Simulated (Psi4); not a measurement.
# HS (SMILES [SH]): UMP2/aug-cc-pVDZ (density fitting, density fitting for correlation, sweep point 5)

Aim: the vertical doublet–quartet gap of HS at UMP2/aug-cc-pVDZ (density fitting, density fitting for correlation, sweep point 5), from 2 runs. Input form: a Python script.

The results are computed with Psi4 1.11.

4 further runs of the same task are left out: 4 set aside as unsound or not needed.

**Experimental background.**

HS is a diatomic radical with a single S–H σ bond and an unpaired electron in a π orbital that is essentially a sulfur 3p lone-pair orbital. All values here are taken from reference works.

The ground-state bond length is 1.341 Å [9], in line with the usual equilibrium distance. The harmonic frequency of the same state is 2697.0 cm⁻¹ [9]; this is an older value, and later measurements run from about the same figure to some 15 cm⁻¹ above it. The bond dissociation energy D₀ is given as 3.53 eV [8], which is low against the usual value of about 3.6 eV. As a D₀, it is smaller than the well depth of a calculated potential curve by the zero-point energy, about 0.17 eV.

The bond is only weakly polar, with a dipole moment of 0.758 D [7].

Removing an electron from the π shell takes 10.4219 ± 0.0004 eV [4]. Adding one fills that shell and gives closed-shell HS⁻; the electron affinity is listed as 2.319 ± 0.01 eV [5] and as 2.314 eV [6], a difference that lies within the uncertainty of the first.

For the gas-phase enthalpy of formation, the values are 143.0 ± 0.8 kJ/mol at 298 K [3], 138.5 ± 8 kJ/mol at 298 K [2] and 145 ± 20 kJ/mol [1]. They span 6.5 kJ/mol and agree within their uncertainties, the first being much the most tightly bounded.

Sources

[1] a printed reference work, on thermochemical and electrochemical data tables
[2] a printed reference work, on heats of formation of free radicals
[3] a printed reference work, on enthalpies of formation of free radicals
[4] a printed reference work, on ionisation energies of gas-phase atoms and small molecules
[5] a printed reference work, on electron affinities from negative-ion charge transfer reactions
[6] a printed reference work, on electron affinities and ionization of atoms and molecules
[7] a printed reference work, on electric dipole moments of small molecules
[8] a printed reference work, on spectroscopic constants of diatomic molecules
[9] a printed reference work, on ab initio calculations of small molecule properties

This is context; the session makes no direct comparison.

## Step 1: The molecule

The species is HS (2 atoms), meant as a doublet with charge 0. SMILES: `[SH]`. The shape is that of a PBE0-D4/def2-TZVP optimisation.

Bond lengths: S1–H2 1.346 Å.

## Step 2: A single-point energy at UMP2/aug-cc-pVDZ (density fitting, density fitting for correlation, sweep point 5)

job.py

```python
import psi4

psi4.set_memory('1600 MB')
psi4.set_num_threads(1)
psi4.core.set_output_file('psi4.out', False)

m = psi4.geometry("""
0 2
S      1.08576104    -0.35490946     0.55833848
H     -1.08576104     0.35490946    -0.55833848
units bohr
symmetry c1
""")

psi4.set_options({
    'basis': 'aug-cc-pVDZ',
    'reference': 'uhf',
    'puream': True,
    'scf_type': 'df',
    'num_frozen_docc': 5,
    'd_convergence': 1e-06,
    'e_convergence': 1e-06,
    'maxiter': 100,
})

result, w = psi4.energy('mp2', molecule=m, return_wfn=True)
print('E =', round(result, 9))
```

On the command line:

```
$ python job.py
```

psi4.out:

```text
[...]
  Running in c1 symmetry.
[...]
  Nuclear repulsion =    6.292039457369341
[...]
  Multiplicity = 2
[...]
  Nalpha       = 9
  Nbeta        = 8
[...]
    Number of basis functions: 36
[...]
   @DF-UHF iter   1:  -398.07554671805627   -4.36744e-01   3.62792e-03 ADIIS/DIIS
[...]
   @DF-UHF iter   8:  -398.09213525709367   -1.67507e-08   4.75754e-07 DIIS
[...]
   @S^2 Observed:                7.609442487E-01
[...]
    Orbital Energies [Eh]
    ---------------------
    Alpha Occupied:
       1A    -91.995142     2A     -8.995786     3A     -6.691576
       4A     -6.673691     5A     -6.670660     6A     -0.990588
       7A     -0.551989     8A     -0.469984     9A     -0.402914
    Alpha Virtual:
      10A      0.037344    11A      0.109170    12A      0.112489
      13A      0.123634    14A      0.177934    15A      0.188653
      16A      0.292947    17A      0.312119    18A      0.357135
      19A      0.357433    20A      0.446719    21A      0.516205
      22A      0.534892    23A      0.553791    24A      0.791521
      25A      0.819975    26A      0.833278    27A      0.862397
[...]
  @DF-UHF Final Energy:  -398.09213525709367
   => Energetics <=
    Nuclear Repulsion Energy =              6.2920394573693414
    One-Electron Energy =                -562.5612973579172831
    Two-Electron Energy =                 158.1771226434542825
    Total Energy =                       -398.0921352570936733
  UHF NO Occupations:
  HONO-2 :    7  A 1.9997152
  HONO-1 :    8  A 1.9950321
[...]
 Multipole Moments:
 ------------------------------------------------------------------------------------
     Multipole            Electronic (a.u.)      Nuclear  (a.u.)        Total (a.u.)
 ------------------------------------------------------------------------------------
 L = 1.  Multiply by 2.5417464519 to convert [e a0] to [Debye]
 Dipole X            :         -0.0000000            0.0000000           -0.0000000
 Dipole Y            :         -0.0000000           -0.0000000           -0.0000000
 Dipole Z            :          0.8683274           -1.2218637           -0.3535363
 Magnitude           :                                                    0.3535363
[...]
```

The script printed:

```text
E = -398.212325733
```

Wall time 2.8 s (1 thread of Intel Xeon at 2.70GHz, shared host); peak memory 0.24 GiB.

## Step 3: The quartet at the same level

hs.py

```python
import psi4

psi4.set_memory(1600000000)
psi4.set_num_threads(1)
psi4.set_output_file('output.dat', False)

molecule = psi4.geometry("""
0 4
S      1.08576104    -0.35490946     0.55833848
H     -1.08576104     0.35490946    -0.55833848
units bohr
symmetry c1
""")

psi4.set_options({
    'basis': 'aug-cc-pVDZ',
    'reference': 'uhf',
    'puream': True,
    'scf_type': 'df',
    'num_frozen_docc': 5,
    'd_convergence': 1e-06,
    'e_convergence': 1e-06,
    'maxiter': 100,
})

e_tot, wfn = psi4.energy('mp2', molecule=molecule, return_wfn=True)
print(f'mp2 energy: {e_tot:.10f} Eh')
```

On the command line:

```
$ python hs.py
```

output.dat:

```text
[...]
  Running in c1 symmetry.
[...]
  Nuclear repulsion =    6.292039457369341
[...]
  Multiplicity = 4
[...]
  Nalpha       = 10
  Nbeta        = 7
[...]
    Number of basis functions: 36
[...]
   @DF-UHF iter   1:  -397.86683800032273   -2.28035e-01   5.02169e-03 DIIS/ADIIS
[...]
   @DF-UHF iter  10:  -397.90819377931354   -2.87709e-08   6.21432e-07 DIIS
[...]
   @S^2 Observed:                3.760980706E+00
[...]
    Orbital Energies [Eh]
    ---------------------
    Alpha Occupied:
       1A    -92.121782     2A     -9.123460     3A     -6.813725
       4A     -6.813725     5A     -6.795970     6A     -1.135679
       7A     -0.654693     8A     -0.581452     9A     -0.581452
      10A     -0.163898
    Alpha Virtual:
      11A      0.076831    12A      0.082602    13A      0.083745
      14A      0.083745    15A      0.147588    16A      0.254563
      17A      0.254563    18A      0.270894    19A      0.270894
      20A      0.395639    21A      0.480053    22A      0.480053
      23A      0.524700    24A      0.712825    25A      0.712825
[...]
  @DF-UHF Final Energy:  -397.90819377931354
   => Energetics <=
    Nuclear Repulsion Energy =              6.2920394573693414
    One-Electron Energy =                -560.6213310725056544
    Two-Electron Energy =                 156.4210978358227635
    Total Energy =                       -397.9081937793135353
  UHF NO Occupations:
  HONO-2 :    8  A 1.0000000
  HONO-1 :    9  A 1.0000000
[...]
 Multipole Moments:
 ------------------------------------------------------------------------------------
     Multipole            Electronic (a.u.)      Nuclear  (a.u.)        Total (a.u.)
 ------------------------------------------------------------------------------------
 L = 1.  Multiply by 2.5417464519 to convert [e a0] to [Debye]
 Dipole X            :         -0.0000000            0.0000000           -0.0000000
 Dipole Y            :          0.0000000           -0.0000000            0.0000000
 Dipole Z            :          2.1163213           -1.2218637            0.8944576
 Magnitude           :                                                    0.8944576
[...]
```

On the terminal:

```text
mp2 energy: -398.0125933767 Eh
```

Wall time 3.3 s (1 thread of Intel Xeon at 2.70GHz, shared host); peak memory 0.24 GiB.

## Step 4: Outcome

Level: UMP2/aug-cc-pVDZ (density fitting, density fitting for correlation, sweep point 5), 5 core orbitals frozen.

```
                                                           quantity          value
                                              doublet: total energy  -398.21233 Eh
doublet: HOMO energy (Hartree–Fock orbitals) (highest over α and β)      -10.30 eV
 doublet: LUMO energy (Hartree–Fock orbitals) (lowest over α and β)       -0.17 eV
               doublet: correlation energy (5 core orbitals frozen)     -120.2 mEh
                         doublet: ⟨S²⟩ of the reference determinant          0.761
                                              quartet: total energy  -398.01259 Eh
quartet: HOMO energy (Hartree–Fock orbitals) (highest over α and β)       -4.46 eV
 quartet: LUMO energy (Hartree–Fock orbitals) (lowest over α and β)       -1.68 eV
               quartet: correlation energy (5 core orbitals frozen)     -104.4 mEh
                         quartet: ⟨S²⟩ of the reference determinant          3.761
                   vertical energy of the quartet above the doublet       5.435 eV
```

In words: At this shape the quartet lies 5.43 eV (524 kJ/mol) above the doublet.
